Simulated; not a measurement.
# GaAs (F-43m): phonon calculation by finite displacements in Python

How does GaAs (F-43m) vibrate, and is it dynamically stable? The task is a phonon calculation by finite displacements, for GaAs (F-43m).

Computed with the Python package of the program. Level of theory: DFT PBE, plane waves, PAW.

## (1) The system

Symmetry: F-43m, No. 216, cubic system. Conventional cell: a = 5.654 Å, b = 5.654 Å, c = 5.654 Å, α = 90.00°, β = 90.00°, γ = 90.00°. Ga (site symmetry -43m) has 4 As at 2.45 Å as nearest neighbours. As (site symmetry -43m) is surrounded by 4 Ga at 2.45 Å.

No structure file is read: the coordinates are typed or built in the script.

## (2) The code

gaas_phonons.py reads:

```python
"""Lattice dynamics of GaAs in a supercell."""

from pathlib import Path
import warnings

import dft as az
import numpy as np
from pymatgen.core import Lattice, Structure
from pymatgen.io.ase import AseAtomsAdaptor

warnings.simplefilter("ignore", az.DeckWarning)

pmg_structure = Structure(
    Lattice([(0.0, 2.82685, 2.82685), (2.82685, 0.0, 2.82685), (2.82685, 2.82685, 0.0)]),
    ["Ga", "As"],
    [
        (0.0, 0.0, 0.0),
        (0.25, 0.25, 0.25),
    ],
)
system = az.Crystal.from_ase(AseAtomsAdaptor.get_atoms(pmg_structure))
path = [
    ("K", (-0.375, 0.0, 0.375)),
    ("G", (0.0, 0.0, 0.0)),
    ("L", (0.0, 0.0, 0.5)),
    ("W", (-0.5, -0.25, 0.25)),
    ("X", (-0.5, -0.5, 0.0)),
]

# the k mesh has to be a multiple of the supercell
calculation = (
    system.calculation()
    .occupations("fixed")
    .functional(az.Functional.PBE)
    .kpoints(6, 6, 6)
    .phonons("fd", supercell=2, path=[q for _, q in path], intervals=4)
)
out = calculation.run(runs_dir="phonon_runs")
folder = Path(out.output_folder) / "results"
ph = out.phonons

print("modes at Gamma (1/cm):", np.round(ph.gamma_omega_inv_cm, 1) + 0.0)
print(f"{ph.n_members} displaced supercells, sum-rule residual {ph.asr_residual_pre_ev_ang2:.1e} eV/A^2")
table = np.loadtxt(folder / "phbands.tsv", comments="#")
n_modes = len(ph.gamma_omega_inv_cm)
omega = table[:, 1 : 1 + n_modes]
print("q distance and wavenumbers (1/cm)")
for row in table[::2]:
    print(f"{row[0]:7.3f}", " ".join(f"{v:7.1f}" for v in row[1 : 1 + n_modes]))
# a negative number stands for an imaginary frequency
print(f"lowest {omega.min():.1f}, highest {omega.max():.1f} 1/cm on the path;", "unstable" if omega.min() < -10 else "no imaginary branch")
```

## (3) The input behind the calls

The engine receives this input:

```yaml
crystal:
  lattice:
    - [0.0, 2.82685, 2.82685]
    - [2.82685, 0.0, 2.82685]
    - [2.82685, 2.82685, 0.0]
  atoms:
    - { symbol: Ga, position: [0.0, 0.0, 0.0] }
    - { symbol: As, position: [0.25, 0.25, 0.25] }
kpoints:
  mp_grid:
    grid: [6, 6, 6]
hamiltonian:
  xc: pbe
scf:
  occupations:
    method: fixed
phonons:
  method: fd
  supercell: [2, 2, 2]
  qpath:
    path:
      - [-0.375, 0.0, 0.375]
      - [0.0, 0.0, 0.0]
      - [0.0, 0.0, 0.5]
      - [-0.5, -0.25, 0.25]
      - [-0.5, -0.5, 0.0]
    npoints: 4
```

## (4) Running it

On the command line:

```
$ python gaas_phonons.py
```

Without the output at hand: what should come out? Wanted: free energy; gap on the mesh; largest force; highest frequency; electronic dielectric constant; largest mean Born charge.

As calculated:

| quantity | value |
| --- | --- |
| free energy | -69118.5121 eV (of the supercell) |
| gap on the mesh | 0.51 eV |
| largest force | 0.000 eV/Å |
| highest frequency | 268 cm⁻¹ |
| imaginary modes at these points | none |
| electronic dielectric constant | 13.67 |
| largest mean Born charge | +2.12 e on Ga |

The long-range field of a polar crystal is left out, so longitudinal optical modes near Γ lie too low. All modes computed here are real. The highest lies at 268 cm⁻¹ (8.0 THz). The mean electronic dielectric constant of 13.67 means a refractive index near 3.70 below the gap, the same along all axes. The ions' share of the static constant isn't in it. Against the measured high-frequency dielectric constant of GaAs, 10.89 (300 K; a printed reference work, textbook), the calculated 13.67 is off by +25.5 %. On the mesh the gap is 0.51 eV; the true edges may lie between its points. Caveats:
- The cell isn't relaxed first, so the values belong to this volume.
- The k-point mesh is coarse, and energy and stress weren't tested for convergence.
- No non-analytic term is added, so at the zone centre the longitudinal optical modes of a polar crystal aren't split off.
- The structure is taken as given and the supercell is small; imaginary modes can come from an unrelaxed or unstable start.

**Sources of the measured values.**

From a printed reference work, textbook, for a bulk crystal of GaAs at 300 K: high-frequency dielectric constant 10.89.

Of two timed runs behind this (inputs of 2 atoms), the shorter took 1.8 min of wall time and the longer 1.9 min, on one thread of Arm Neoverse V2. The hosts were shared, and the program was a development build.
